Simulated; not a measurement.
# NaLi (lithium sodium) at r2SCAN0/cc-pVTZ

What is the energy change on altering one bond length of NaLi (lithium sodium) at r2SCAN0/cc-pVTZ? 

Program for the calculation: unnamed code.

28 further runs of the same task are left out: 28 set aside as unsound or not needed.

**What is known from experiment.**

LiNa, the free gas-phase molecule: measured properties

Q: How long is the bond?
A: A compiled Li–Na distance is 2.885 Å [7]. Another reference work gives rₑ = 2.81 Å for the X ¹Σ⁺ ground state [6], an old value that is too short beside the usual 2.89 Å. Its rotational constant, Bₑ = 0.396 cm⁻¹ [6], corresponds to the same short bond and is likewise doubtful; the usual value is near 0.376 cm⁻¹.

Q: What is the vibrational frequency?
A: The compiled spectroscopic ωₑ of the ground state is 257.0 cm⁻¹ [6]. This is already a harmonic constant, so it can be set beside a calculated harmonic frequency without an anharmonic correction.

Q: How strongly is the molecule bound?
A: Compiled energies for dissociation are 0.91 eV [2][3] and 86.6 ± 6.3 kJ/mol [4], which agree within the stated uncertainty. The 0.91 eV figure is an older one, slightly above the modern zero-kelvin value. Zero-point energy puts a zero-kelvin dissociation energy about 0.016 eV below the calculated well depth; at room temperature, to which the value in [2] refers, thermal terms of about 0.03 eV act the other way.

Q: What energy is needed to ionise it?
A: The compiled first ionisation energy is 5.05 ± 0.04 eV [1].

Q: What are its electric properties?
A: The compiled dipole moment is 0.463 D [5]. The average ground-state polarizability is 40 × 10⁻²⁴ cm³ [8], an old value better suited to a general check than to a fine test.

Sources

[1] a printed reference work, on gas-phase ionization energies and ion heats of formation
[2] a printed reference work, on covalent bonding in s-state diatomic molecules
[3] a printed reference work, on covalent bonding in simple diatomic molecules
[4] a printed reference work, on dissociation energies of small intermetallic molecules
[5] a printed reference work, on electric dipole moments of small molecules
[6] a printed reference work, on spectroscopic constants of diatomic molecules
[7] a printed reference work, on bond lengths in diatomic and molecular halides and metals
[8] a printed reference work, on average electric dipole polarizabilities of molecules

This is context; the session makes no direct comparison.

### 1 The molecule

NaLi: 2 atoms, total charge 0, spin state singlet. As SMILES, `[Li][Na]`. Geometry: the measured bond length.

Bond lengths: Li1–Na2 2.810 Å.

### 2 A single-point energy at r2SCAN0/cc-pVTZ

Input file molecule.yaml:

```yaml
crystal:
  periodic: [false, false, false]
  atoms:
    - {symbol: Li, position_ang: [0.000000, 0.000000, 0.000000]}
    - {symbol: Na, position_ang: [0.000000, 0.000000, 2.810000]}
basis:
  gaussian: {orbitals: cc-pVTZ}
output: {orbitals: {seedname: orbitals}}
accuracy: high
hamiltonian: {xc: {name: r2SCAN0}}
```

Started as:

```bash
$ dft run molecule.yaml --threads 1 --pin off --max-ram 3480MiB --events-out events.jsonl --progress --plain --runs-dir runs
```

What it wrote:

```text
Warning: RAYON_NUM_THREADS=1 ignored (pool sized by the plan → 1); use --threads N
Functional definition: r2SCAN0
  name "r2SCAN0"
  parameter a = 0.25
  parameter k0 = 0.174
  parameter k1 = 0.065
  parameter a1 = 4.9479
  exchange = (1 - a)*r2scan_x(k0 = k0, k1 = k1, a1 = a1) + a*exact_x
  correlation = r2scan_c
841 factors; integrals over basis functions are off by at most 3.0e-9 eV
mean field evaluation 1: about -4619.0268 eV, gradient 2.6e0 eV
mean field evaluation 2: about -4619.0669 eV, gradient 5.8e-1 eV
mean field evaluation 4: about -4619.0671 eV, gradient 5.9e-1 eV
mean field evaluation 8: about -4619.0702 eV, gradient 3.0e-3 eV
mean field evaluation 16: about -4619.0702 eV, gradient 6.0e-7 eV
mean field -4619.07022290 eV, -169.7476997733 hartree, gradient 7.6e-8 eV, S^2 0.000000; 0 other end points of the search recorded, 0 dependent functions left out
reference -4619.07022344 eV, -169.7476997932 hartree; 7, 7 occupied and 57, 57 virtual orbitals, 841 factors
Total energy: -4619.07022344 eV, -169.7476997932 hartree
```

Wall time 6.6 s (1 thread of Arm Neoverse V1, shared host); peak memory 0.19 GiB.

### 3 The distorted shape at the same level

Input file in.yaml:

```yaml
crystal:
  periodic: [false, false, false]
  atoms:
    - symbol: Li
      position_ang: [0.000000, 0.000000, -3.372000]
    - symbol: Na
      position_ang: [0.000000, 0.000000, 2.810000]
basis:
  gaussian:
    orbitals: cc-pVTZ
hamiltonian:
  xc: {name: r2SCAN0}
accuracy: high
output: {orbitals: {seedname: orbitals}}
```

Started as:

```bash
$ dft run in.yaml --threads 1 --pin off --max-ram 3480MiB --events-out events.jsonl --progress --plain --runs-dir runs
```

What it wrote (excerpt; [...] marks lines left out):

```text
Warning: RAYON_NUM_THREADS=1 ignored (pool sized by the plan → 1); use --threads N
[... 8 set-up lines as earlier in the session ...]
809 factors; integrals over basis functions are off by at most 3.8e-9 eV
mean field evaluation 1: about -4617.6804 eV, gradient 2.6e0 eV
mean field evaluation 2: about -4616.3262 eV, gradient 6.4e0 eV
mean field evaluation 4: about -4617.8298 eV, gradient 4.9e-1 eV
mean field evaluation 8: about -4617.8340 eV, gradient 3.6e-2 eV
mean field evaluation 16: about -4617.8340 eV, gradient 5.5e-6 eV
mean field -4617.83401386 eV, -169.7022699289 hartree, gradient 1.4e-8 eV, S^2 0.000000; 2 other end points of the search recorded, 0 dependent functions left out
reference -4617.83401440 eV, -169.7022699487 hartree; 7, 7 occupied and 57, 57 virtual orbitals, 809 factors
Total energy: -4617.83401440 eV, -169.7022699487 hartree
```

It took 15 s on 1 thread of Arm Neoverse V1, shared host; peak memory 0.19 GiB.

### 4 Outcome

At r2SCAN0/cc-pVTZ:

| quantity | value |
| --- | --- |
| first shape: total energy | -169.74770 Eh |
| first shape: HOMO energy | -3.72 eV |
| first shape: LUMO energy | -1.21 eV |
| first shape: HOMO–LUMO gap | 2.50 eV |
| distorted shape: total energy | -169.70227 Eh |
| distorted shape: HOMO energy | -3.17 eV |
| distorted shape: LUMO energy | -2.32 eV |
| distorted shape: HOMO–LUMO gap | 0.86 eV |
| energy change with the Li1–Na2 bond stretched from 2.810 to 6.182 Å | 1.236 eV |

What this shows: One bond (distorted shape) is far stretched, which a spin-restricted single reference describes badly; a broken-symmetry solution may lie lower. With the Li1–Na2 bond stretched from 2.810 to 6.182 Å the energy rises by 1.24 eV (119 kJ/mol). The first shape isn't relaxed at this level, so the change isn't measured from a minimum. A restricted reference can't describe the breaking bond well at this length.
